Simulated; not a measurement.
# UCAM-B3LYP/3-21G run of AlO (oxoaluminum)

Aim: the vertical doublet–quartet gap of AlO (oxoaluminum) at UCAM-B3LYP/3-21G, from 2 runs. 

The calculation is run with an electronic-structure code.

74 further runs of the same task are left out: 3 that didn't finish, 71 set aside as unsound or not needed.

**Experimental background.**

Q: How long is the bond?
A: A compiled value for the doublet Σ ground state is 1.6176 Å [4].

Q: What is known of its rotation and vibration?
A: For ²⁷Al¹⁶O in its ²Σ⁺ ground state, the compiled equilibrium rotational constant B_e is 0.6413856 cm⁻¹ [5]. The harmonic wavenumber ω_e is given as 979.49 cm⁻¹ [5] and 979.2 cm⁻¹ [1]. Both are harmonic constants, to be set beside a harmonic calculation; anharmonicity puts the observed fundamental lower by roughly 14 cm⁻¹.

Q: How strong is the bond?
A: Compiled spectroscopic data give D₀ = 4.23 × 10⁴ cm⁻¹, counted from the ground vibrational state [1]; this is about 5.2 eV. Two older compiled values lie on either side, at 106 kcal/mol (about 4.6 eV) [2] and 5.98 eV [3]. The first is preferred, since later determinations fall near 5.3 eV and the older two miss them widely.

Q: What separates D₀ from a calculated well depth?
A: Zero-point energy makes the well depth larger than D₀ by about 0.06 eV. A calculation without spin-orbit coupling adds roughly 0.02 eV more, because it misses the lowering of the separated atoms.

Q: What is the enthalpy of formation?
A: Compiled values for the gas are 91.2 kJ/mol [6] and 83.68 kJ/mol [7]. Both are old, and later evaluations are lower, near 67 kJ/mol.

Sources

[1] a printed reference work, on spectroscopic constants of ground-state diatomic molecules
[2] a printed reference work, on flame atomization and dissociation of metal compounds
[3] a printed reference work, on flame emission and atomic absorption spectrometry
[4] a printed reference work, on bond properties of heteronuclear diatomic molecules
[5] a printed reference work, on spectroscopic constants of diatomic molecules
[6] a printed reference work, on standard thermodynamic properties of inorganic substances
[7] a printed reference work, on thermochemical data of aluminium and boron compounds

The runs below aren't set against these values.

**1. The system as given**

AlO: 2 atoms, total charge 0, spin state doublet. As SMILES, `[O]=[Al]`. Geometry: a GFN2-xTB relaxation, a rough one for these elements and not checked as a minimum.

Bond lengths: O1–Al2 1.570 Å.

**2. The energy at UCAM-B3LYP/3-21G**

job.yaml

```yaml
basis:
  gaussian:
    orbitals: 3-21G.json
crystal:
  periodic: [false, false, false]
  atoms:
    - {symbol: O, position_ang: [0.000000, 0.000000, 0.000000]}
    - {symbol: Al, position_ang: [0.000000, 0.000000, 1.570050]}
magnetization:
  spin_polarized: true
  initial_magnetization: 1
hamiltonian:
  xc: {name: CAM-B3LYP}
accuracy: high
```

The basis set 3-21G is read from a file made from the Basis Set Exchange's data (not shown).

Run with:

```bash
$ dft run job.yaml --threads 1 --pin off --max-ram 2610MiB --events-out events.jsonl --progress --plain --runs-dir runs
```

The program printed:

```text
Warning: RAYON_NUM_THREADS=1 ignored (pool sized by the plan → 1); use --threads N
Functional definition: CAM-B3LYP
  name "CAM-B3LYP"
  parameter alpha = 0.19
  parameter beta = 0.46
  parameter omega = 0.33/bohr
  parameter ac = 0.81
  exchange = (1 - alpha - beta)*b88_x + beta*b88_x_sr(omega) + alpha*exact_x + beta*exact_x_lr(omega)
  correlation = (1 - ac)*vwn5_c + ac*lyp_c
411 factors; integrals over basis functions are off by at most 4.9e-9 eV
158 factors; integrals over basis functions are off by at most 1.7e-9 eV
mean field evaluation 1: about -8583.6704 eV, gradient 4.7e1 eV
mean field evaluation 2: about -8486.4271 eV, gradient 1.3e2 eV
mean field evaluation 4: about -8593.6556 eV, gradient 8.2e-1 eV
mean field evaluation 8: about -8593.7038 eV, gradient 4.1e-1 eV
mean field evaluation 16: about -8593.7057 eV, gradient 3.6e-4 eV
mean field -8593.70569285 eV, -315.8128591891 hartree, gradient 2.5e-8 eV, S^2 0.757174; 1 other end points of the search recorded, 0 dependent functions left out
reference -8593.70570529 eV, -315.8128596465 hartree; 11, 10 occupied and 11, 12 virtual orbitals, 411 factors
Total energy: -8593.70570529 eV, -315.8128596465 hartree
```

It took 0.7 s on 1 thread of AMD EPYC 9R45 (Zen 5), shared host.

**3. The quartet**

in.yaml

```yaml
crystal:
  periodic: [false, false, false]
  atoms:
    - {symbol: O, position_ang: [0.000000, 0.000000, 0.000000]}
    - {symbol: Al, position_ang: [0.000000, 0.000000, 1.570050]}
basis:
  gaussian:
    orbitals: 3-21G.json
total_charge: 0
magnetization:
  spin_polarized: true
  initial_magnetization: 3
hamiltonian:
  xc: {name: CAM-B3LYP}
accuracy: high
```

The basis set 3-21G is read from a file made from the Basis Set Exchange's data (not shown).

Run with:

```bash
$ dft run in.yaml --threads 1 --pin off --max-ram 2610MiB --events-out events.jsonl --progress --plain --runs-dir runs
```

The program printed (excerpt; [...] marks lines left out):

```text
Warning: RAYON_NUM_THREADS=1 ignored (pool sized by the plan → 1); use --threads N
[... 2 set-up lines as earlier in the session ...]
[...]
411 factors; integrals over basis functions are off by at most 4.9e-9 eV
158 factors; integrals over basis functions are off by at most 1.7e-9 eV
[...]
mean field -8589.70944749 eV, -315.6659998811 hartree, gradient 7.4e-8 eV, S^2 3.751726; 4 other end points of the search recorded, 0 dependent functions left out
reference -8589.70945956 eV, -315.6660003247 hartree; 12, 9 occupied and 10, 13 virtual orbitals, 411 factors
Total energy: -8589.70945956 eV, -315.6660003247 hartree
```

Wall time 1.5 s (1 thread of AMD EPYC 9R45 (Zen 5), shared host); peak memory 0.13 GiB.

**4. Results**

At UCAM-B3LYP/3-21G:

| quantity | value |
| --- | --- |
| doublet: total energy | -315.81286 Eh |
| doublet: ⟨S²⟩ | 0.757 |
| quartet: total energy | -315.66600 Eh |
| quartet: ⟨S²⟩ | 3.752 |
| vertical energy of the quartet above the doublet | 3.996 eV |

At this shape the quartet lies 4.00 eV (92 kcal/mol) above the doublet.
